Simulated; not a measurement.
# Cr: band edges up the ladder

Aim: the band edges of Cr at several levels of theory, all at one geometry, and what each level costs.

Program: an electronic-structure code. Level of theory: DFT PBE, scalar-relativistic, plane waves, PAW. These are calculated values, not measurements.

That is the level of the relaxation; later steps name their own.

**What was measured.**

A printed reference work, textbook reports, for a bulk crystal of Cr at 298 K: lattice constant a 2.884 Å.

How close the calculation comes is told below.

## Step 1: The system as given

It takes space group Im-3m (No. 229, cubic). The conventional cell has a = 2.884 Å, b = 2.884 Å, c = 2.884 Å, α = 90.00°, β = 90.00°, γ = 90.00°. Cr (site symmetry m-3m) is surrounded by 8 Cr at 2.50 Å.

Structure file:

```
Cr
1.0
    -1.44195    1.44195    1.44195
     1.44195   -1.44195    1.44195
     1.44195    1.44195   -1.44195
Cr
1
Direct
  0.00000 0.00000 0.00000
```

## Step 2: Probe: one point at the start

input.yaml reads:

```yaml
crystal:
  lattice:
    - [-1.44195, 1.44195, 1.44195]
    - [1.44195, -1.44195, 1.44195]
    - [1.44195, 1.44195, -1.44195]
  atoms:
    - { symbol: Cr, position: [0.0, 0.0, 0.0], spin: 3.0 }
basis:
  ecutwfc: 420
kpoints:
  mp_grid: { grid: [8, 8, 8] }
hamiltonian:
  xc: pbe
scf:
  occupations: { method: gaussian, width: 0.1 }
  lower_state_search: "off"
output:
  forces: true
  stress: true
  eigenvalues: true
  populations: true
magnetization:
  spin_polarized: true
```

Started as:

```console
dft run input.yaml --threads 1 --pin off --max-ram 2560MiB --backend cpu --events-out ev --progress --plain --runs-dir out
```

Standard output, cut to the lines that bear on the results:

```text
[...]
SCF converged after 14 iterations
Magnetization: -0.0000 μB (7.0000 up, 7.0000 down)
Absolute magnetization: 0.0000 μB (∫|ρ↑−ρ↓|, with the PAW one-centre terms)
Spin contamination: 0.0000 ħ² per cell (⟨S²⟩ above its minimum at these occupations)
Per-site moments (μB) at R_I (Å): [(-4.8363062230027474e-8, 1.0302313980642515)]
Free energy (F): -3377.723998 eV
[...]
E sigma→0 (E₀):  -3377.723859 eV
Entropy (-TS):   -0.000278 eV (-0.278 meV/atom)
Fermi energy:    18.440551 eV
[...]
--- Forces (eV/Å), atoms counted from 1 ---
  atom   1  Cr    -0.00000000     0.00000000    -0.00000000
[...]
--- Stress (GPa, compression-positive) ---
       -8.503118      -0.000000       0.000000
        0.000000      -8.503118      -0.000000
        0.000000       0.000000      -8.503118
  P = ⅓ Tr σ = -8.5031 GPa (-85.031 kbar)
--- Band table (eV; the first three rows and the last of 58) ---
  k-point 0 ↑: bands = ["-53.3057", "-24.1428", "-24.1428", "-24.1428", "10.8460", "17.7230", "17.7230", "17.7230", "19.6913", "19.6913", "40.5968", "40.5968", "40.5968"]
[...]
--- Löwdin populations: 1 site ---
  site symbol       q [e]    m [muB]
     0     Cr     13.8955    -0.0000
  spilling = 0.007462 (of n_electrons = 14.000000)
```

It took 2.7 s on 1 thread of Arm Neoverse N1, shared host; peak memory 0.24 GiB.

By site:

```tsv
atom	Löwdin electrons
Cr1	13.90
```

The probe gives pressure -8.5 GPa, largest force 0.00 eV/Å, gap on this mesh none (metal). With stress or forces this large, a rough relaxation on a coarse mesh goes ahead of the careful one.

## Step 3: Rough relaxation on the coarse mesh

input.yaml reads:

```yaml
crystal:
  lattice:
    - [-1.44195, 1.44195, 1.44195]
    - [1.44195, -1.44195, 1.44195]
    - [1.44195, 1.44195, -1.44195]
  atoms:
    - { symbol: Cr, position: [0.0, 0.0, 0.0] }
basis:
  ecutwfc: 420
kpoints:
  mp_grid: { grid: [10, 10, 10] }
hamiltonian:
  xc: pbe
scf:
  occupations: { method: gaussian, width: 0.1 }
output:
  forces: true
  stress: true
  eigenvalues: true
relax:
  adjacent_minimum: "off"
  f_tol: 0.05
  max_steps: 80
  cell: { stress_tol: 0.5 }
```

Started as:

```console
dft run input.yaml --threads 1 --pin off --max-ram 2560MiB --backend cpu --events-out ev --progress --plain --runs-dir out
```

Standard output:

```text
Warning: RAYON_NUM_THREADS=1 ignored (pool sized by the plan → 1); use --threads N
Engine: dft, aarch64-unknown-linux-gnu
Pseudopotentials: kind: paw
Pseudopotential: Cr, paw, valence charge 14, recommended cutoff 420 eV (normal), Cr.paw
Functional definition: PBE
  parameter kappa = 0.804
  parameter beta = 0.06672455060314922
  exchange = pbe_x(kappa = kappa, mu = beta*pi^2/3)
  correlation = pbe_c(beta = beta)
Crystal: 1 atoms, lattice volume = 11.993 Å³
Basis set: ecut = 420 eV, 225 PW (Γ), exchange–correlation on 36×36×36 points (8 copies of the dense FFT grid, shifted against one another)
Bands: 11, of which v1, the nominal top of the filled ones, is band 7 counted from 1 (6 counted from 0)
Symmetry: 48 space group operations
Space group: Im-3m (ITA 229), of the structure as read, at distance tolerance 2.3e-5 Å
k-points: 47 of 1000
Non-local potential: Cr, projectors of the file, l = 0: 3, l = 1: 2, l = 2: 3, l = 3: 1
PAW form: soft (Blöchl's): semilocal exchange-correlation on the pseudo side does not see the compensation charge
PAW one-centre angular grid: Cr, 590 points (default); XC on 64 Gauss nodes
Initial density: superposition of atomic densities (neutral atoms: chi_scale 0, normalization atom), corrected by the library's trained network
Initial wavefunctions: pseudopotential atomic-orbital guess
Functional: x = pbe(κ = 0.804, μ = 0.2195149727645171), c = pbe(β = 0.06672455060314922)
SCF iter   1: F=—  HF=-3377.718125 eV  |F-HF|=—  |Δ(HF+E_count)|=         —  Δρ=3.96e-3  dr2=1.06e-3  ethr=1.77e-3  ⟨swp⟩=3.9  Hψ=2471  notcnv=0
preconditioner: auto → none  [metal: Δε(μ)=0.090 eV  Ē_g=7.121 eV  σ=0.100 eV  W_gap=0.47  n_scr=0 (ndim 8)  ℏωp=26.3 eV  f_vac=0.000  D(μ)=0.90/eV (n_scr^D=12)]
SCF iter   2: F=—  HF=-3377.718371 eV  |F-HF|=—  |Δ(HF+E_count)|=   2.46e-4  Δρ=2.32e-3  dr2=3.06e-4  ethr=7.55e-6  ⟨swp⟩=2.0  Hψ=1134  notcnv=0
SCF iter   3: F=—  HF=-3377.718347 eV  |F-HF|=—  |Δ(HF+E_count)|=   2.42e-5  Δρ=1.03e-3  dr2=3.65e-5  ethr=2.19e-6  ⟨swp⟩=2.9  Hψ=872  notcnv=0
SCF iter   4: F=—  HF=-3377.718405 eV  |F-HF|=—  |Δ(HF+E_count)|=   5.82e-5  Δρ=2.02e-4  dr2=8.88e-7  ethr=2.61e-7  ⟨swp⟩=1.2  Hψ=529  notcnv=0
iter 5 did not close the SCF: its close was put off for the readings that it lacked (scf_convergence_deferred on its scf_iter line)
SCF iter   5: F=-3377.718408 eV  HF=-3377.718408 eV  |F-HF|=3.23e-8  |Δ(HF+E_count)|=   2.92e-6  Δρ=2.20e-5  dr2=1.19e-8  ethr=6.35e-9  ⟨swp⟩=1.8  Hψ=656  notcnv=0
SCF iter   6: F=-3377.718408 eV  HF=-3377.718408 eV  |F-HF|=8.19e-11  |Δ(HF+E_count)|=   3.40e-8  Δρ=1.21e-6  dr2=4.37e-11  ethr=8.50e-11  ⟨swp⟩=1.8  Hψ=1599  notcnv=0
SCF 1 converged in 6 iterations: F = -3377.718408 eV  dr2 = 4.37e-11
relax step   1: F+E_penalty+E_count = -3377.71840798 eV  Δ(F+E_penalty+E_count) = +0.000e0 eV  max|allowed force component| = 0.000e0 eV/Å  Δτ_max = 0.0000 Å  P = -8.484 GPa  Ω = 11.993 Å³  (6 SCF iters, dr2 threshold 1.00e-7 eV, accepted)
Crystal: 1 atoms, lattice volume = 11.624 Å³
Initial density: handed on by an earlier stage of this run
Initial wavefunctions: those handed on with the density
iter 1 solved again at ethr=2.09e-5 eV; its pass at ethr=3.10e-3 eV (dr2=2.93e-3 eV) is discarded
SCF iter   1: F=—  HF=-3377.730379 eV  |F-HF|=—  |Δ(HF+E_count)|=         —  Δρ=5.19e-3  dr2=2.78e-3  ethr=2.09e-5  ⟨swp⟩=1.0  Hψ=3366  notcnv=0
preconditioner: auto → none  [metal: Δε(μ)=0.092 eV  Ē_g=7.357 eV  σ=0.100 eV  W_gap=0.48  n_scr=0 (ndim 8)  ℏωp=26.7 eV  f_vac=0.000  D(μ)=0.89/eV (n_scr^D=12)]
SCF iter   2: F=—  HF=-3377.730107 eV  |F-HF|=—  |Δ(HF+E_count)|=   2.72e-4  Δρ=4.10e-3  dr2=1.11e-3  ethr=1.98e-5  ⟨swp⟩=2.5  Hψ=886  notcnv=0
SCF iter   3: F=—  HF=-3377.729823 eV  |F-HF|=—  |Δ(HF+E_count)|=   2.84e-4  Δρ=9.72e-4  dr2=3.68e-5  ethr=7.94e-6  ⟨swp⟩=2.5  Hψ=748  notcnv=0
SCF iter   4: F=—  HF=-3377.729857 eV  |F-HF|=—  |Δ(HF+E_count)|=   3.48e-5  Δρ=2.26e-4  dr2=4.42e-6  ethr=2.63e-7  ⟨swp⟩=2.0  Hψ=848  notcnv=0
SCF iter   5: F=-3377.729857 eV  HF=-3377.729857 eV  |F-HF|=1.80e-8  |Δ(HF+E_count)|=   4.94e-7  Δρ=1.48e-5  dr2=2.24e-8  ethr=7.14e-10  ⟨swp⟩=2.9  Hψ=1793  notcnv=0
SCF 2 converged in 5 iterations: F = -3377.729857 eV  dr2 = 2.24e-8
relax step   2: F+E_penalty+E_count = -3377.72985684 eV  Δ(F+E_penalty+E_count) = -1.145e-2 eV  max|allowed force component| = 0.000e0 eV/Å  Δτ_max = 0.0000 Å  P = -1.105 GPa  Ω = 11.624 Å³  energy of the carried Pulay correction = +1.970e-4 eV  (5 SCF iters, dr2 threshold 1.00e-7 eV, accepted)
Crystal: 1 atoms, lattice volume = 11.571 Å³
iter 1 solved again at ethr=3.74e-7 eV; its pass at ethr=3.10e-3 eV (dr2=5.24e-5 eV) is discarded
SCF iter   1: F=—  HF=-3377.730069 eV  |F-HF|=—  |Δ(HF+E_count)|=         —  Δρ=7.40e-4  dr2=5.62e-5  ethr=3.74e-7  ⟨swp⟩=1.4  Hψ=2961  notcnv=0
preconditioner: auto → none  [metal: Δε(μ)=0.067 eV  Ē_g=7.383 eV  σ=0.100 eV  W_gap=0.36  n_scr=0 (ndim 8)  ℏωp=26.7 eV  f_vac=0.000  D(μ)=0.92/eV (n_scr^D=12)]
SCF iter   2: F=—  HF=-3377.730065 eV  |F-HF|=—  |Δ(HF+E_count)|=   3.06e-6  Δρ=5.93e-4  dr2=2.31e-5  ethr=3.74e-7  ⟨swp⟩=2.3  Hψ=809  notcnv=0
SCF iter   3: F=—  HF=-3377.730060 eV  |F-HF|=—  |Δ(HF+E_count)|=   5.88e-6  Δρ=1.45e-4  dr2=7.87e-7  ethr=1.65e-7  ⟨swp⟩=2.5  Hψ=745  notcnv=0
SCF iter   4: F=-3377.730061 eV  HF=-3377.730061 eV  |F-HF|=3.93e-8  |Δ(HF+E_count)|=   1.02e-6  Δρ=3.06e-5  dr2=7.98e-8  ethr=7.14e-10  ⟨swp⟩=5.0  Hψ=2428  notcnv=0
SCF 3 converged in 4 iterations: F = -3377.730061 eV  dr2 = 7.98e-8
relax step   3: F+E_penalty+E_count = -3377.73006055 eV  Δ(F+E_penalty+E_count) = -2.037e-4 eV  max|allowed force component| = 0.000e0 eV/Å  Δτ_max = 0.0000 Å  P = +0.058 GPa  Ω = 11.571 Å³  energy of the carried Pulay correction = +2.260e-4 eV  (4 SCF iters, dr2 threshold 1.00e-7 eV, accepted)
Initial wavefunctions: pseudopotential atomic-orbital guess (no wavefunctions were taken with the density)
iter 1 solved again at ethr=5.50e-10 eV; its pass at ethr=3.10e-3 eV (dr2=7.70e-8 eV) is discarded
SCF iter   1: F=—  HF=-3377.729843 eV  |F-HF|=—  |Δ(HF+E_count)|=         —  Δρ=5.90e-5  dr2=1.22e-7  ethr=5.50e-10  ⟨swp⟩=3.0  Hψ=4032  notcnv=0
preconditioner: auto → none  [metal: Δε(μ)=0.062 eV  Ē_g=7.381 eV  σ=0.100 eV  W_gap=0.33  n_scr=0 (ndim 8)  ℏωp=26.7 eV  f_vac=0.000  D(μ)=0.93/eV (n_scr^D=12)]
SCF iter   2: F=—  HF=-3377.729845 eV  |F-HF|=—  |Δ(HF+E_count)|=   1.83e-6  Δρ=3.88e-5  dr2=8.90e-8  ethr=5.50e-10  ⟨swp⟩=2.0  Hψ=856  notcnv=0
SCF iter   3: F=—  HF=-3377.729845 eV  |F-HF|=—  |Δ(HF+E_count)|=   8.26e-9  Δρ=1.86e-5  dr2=4.20e-9  ethr=5.50e-10  ⟨swp⟩=2.6  Hψ=739  notcnv=0
SCF iter   4: F=-3377.729845 eV  HF=-3377.729845 eV  |F-HF|=2.42e-10  |Δ(HF+E_count)|=   1.89e-8  Δρ=2.29e-6  dr2=1.27e-10  ethr=7.14e-12  ⟨swp⟩=4.0  Hψ=1487  notcnv=0
SCF 4 converged in 4 iterations: F = -3377.729845 eV  dr2 = 1.27e-10
relax step   4: F+E_penalty+E_count = -3377.72984532 eV  Δ(F+E_penalty+E_count) = +2.152e-4 eV  max|allowed force component| = 0.000e0 eV/Å  Δτ_max = 0.0000 Å  P = +0.059 GPa  Ω = 11.571 Å³  stress off target by 5.89e-2 GPa  SCF on the basis re-selected at this cell (its energy is not comparable with the rows above)  (4 SCF iters)
basis re-selected at this cell: Δ(F+E_penalty+E_count) = +2.152e-4 eV, ΔP = +0.001 GPa vs the last step (what re-selecting the basis moved, of the pressure what is left beyond the Pulay correction that the steps carried, after the strain that the cell walked since its last selection, with what the two solves' SCF thresholds leave and, on support functions, any second-order correction that the steps lacked; it is no measure of the basis error at this ecutwfc). This SCF's stress stands 5.89e-2 GPa from its target on what of the cell is left free (relax.cell.stress_tol is 5.00e-1 GPa) and its largest allowed force component is 0.00e0 eV/Å (relax.f_tol is 5.00e-2 eV/Å): within both
SCF converged after 4 iterations
Free energy (F): -3377.729845 eV
Harris-Foulkes:  -3377.729845 eV  (|F-HF|=2.42e-10)
Internal energy: -3377.725216 eV  (E = F + TS)
E sigma→0 (E₀):  -3377.727531 eV
Entropy (-TS):   -0.004629 eV (-4.629 meV/atom)
Fermi energy:    19.438747 eV
--- Per-component energies (eV) ---
  E_band       = -145.295341
  E_kinetic    = 343.250517
  E_local      = -1175.437484  (includes V_loc(G=0)·N_el)
  E_nonlocal   = 78.202677
  E_hartree    = 513.211194
  E_xc         = -140.270281
  E_vxc        = -178.985853  (∫ρ·V_xc dr)
  E_paw        = -1194.536859  (= ΣΔE_a)
  E_vpaw       = -238.747601  (= ΣTr[D̂ρ^β])
  E_aug_tail   = 0.000307  (compensation charges beyond the density's cutoff)
  E_ewald      = -1802.145289
  E_smearing   = -0.004629  (= −TS)
  E_closure    = -0.000000  (closes the sum)
  Σ components = -3377.729845   (vs F -3377.729845, Δ=0.00e0)
--- Forces (eV/Å), atoms counted from 1 ---
  atom   1  Cr     0.00000000     0.00000000     0.00000000
  max |Σ_I F_I| component: 3.29e-32 eV/Å
--- Stress (GPa, compression-positive) ---
        0.058894      -0.000000       0.000000
       -0.000000       0.058894       0.000000
        0.000000       0.000000       0.058894
  P = ⅓ Tr σ = 0.0589 GPa (0.589 kbar)
--- Band table (eV; the first three rows and the last of 47) ---
  k-point 0: bands = ["-52.5202", "-23.2995", "-23.2995", "-23.2995", "11.5114", "18.4751", "18.4751", "18.4751", "20.5359", "20.5359", "41.6763"]
  k-point 1: bands = ["-52.5007", "-23.3904", "-23.3276", "-23.3000", "11.9438", "18.3098", "18.4391", "18.7706", "20.3663", "20.5492", "40.5923"]
  k-point 2: bands = ["-52.4495", "-23.6249", "-23.4006", "-23.3015", "13.1069", "17.8968", "18.2459", "19.5918", "20.1803", "20.6020", "37.8510"]
  k-point 46: bands = ["-52.1708", "-23.9290", "-23.9290", "-23.9290", "15.0709", "15.0709", "21.8393", "21.8393", "21.8393", "29.9570", "29.9570"]
--- Relaxed structure (3 steps of the walk, 3 accepted, 1 SCFs on fresh bases) ---
  F+E_penalty+E_count = -3377.72984532 eV   max|allowed force component| = 0.000e0 eV/Å   (the final SCF, on the basis selected at the relaxed cell)
  cell:  # Å, volume = 11.5708 Å³
    - [-1.424846220186087, 1.4248462201860868, 1.4248462201860868]
    - [1.424846220186087, -1.4248462201860868, 1.4248462201860868]
    - [1.424846220186087, 1.4248462201860868, -1.4248462201860868]
  atoms:
    - { symbol: Cr, position: [0.0, 0.0, 0.0] }
```

Run time: 4 s. Hardware: 1 thread of Arm Neoverse N1, shared host; peak memory 0.26 GiB.

Relaxation path:

| step | E - E(step 1) (eV/cell) | largest force component (eV/Å) | pressure (GPa) | volume (Å³) |
| --- | --- | --- | --- | --- |
| 1 | 0.0000 | 0.0000 | -8.48 | 11.99 |
| 2 | -0.0114 | 0.0000 | -1.11 | 11.62 |
| 3 | -0.0117 | 0.0000 | 0.06 | 11.57 |
| 4 | -0.0114 | 0.0000 | 0.06 | 11.57 |

Step 1 is the start. Step 4 repeats the geometry before it on a plane-wave basis chosen anew for that cell, so its energy need not be comparable with the rows above.

Lengths and angles in the start's conventional setting:

|  | before | after | change |
| --- | --- | --- | --- |
| a (Å) | 2.884 | 2.850 | -1.2 % |
| b (Å) | 2.884 | 2.850 | -1.2 % |
| c (Å) | 2.884 | 2.850 | -1.2 % |
| volume (Å³/atom) | 11.99 | 11.57 | -3.5 % |
| shortest distance (Å) | 2.498 | 2.468 | -1.2 % |
| space group (0.01 Å) | Im-3m | Im-3m | same |

Forces and stress were held to the start's 48 operations: a distortion of lower symmetry was not tested.

(Part 1 of 2 ends here.)
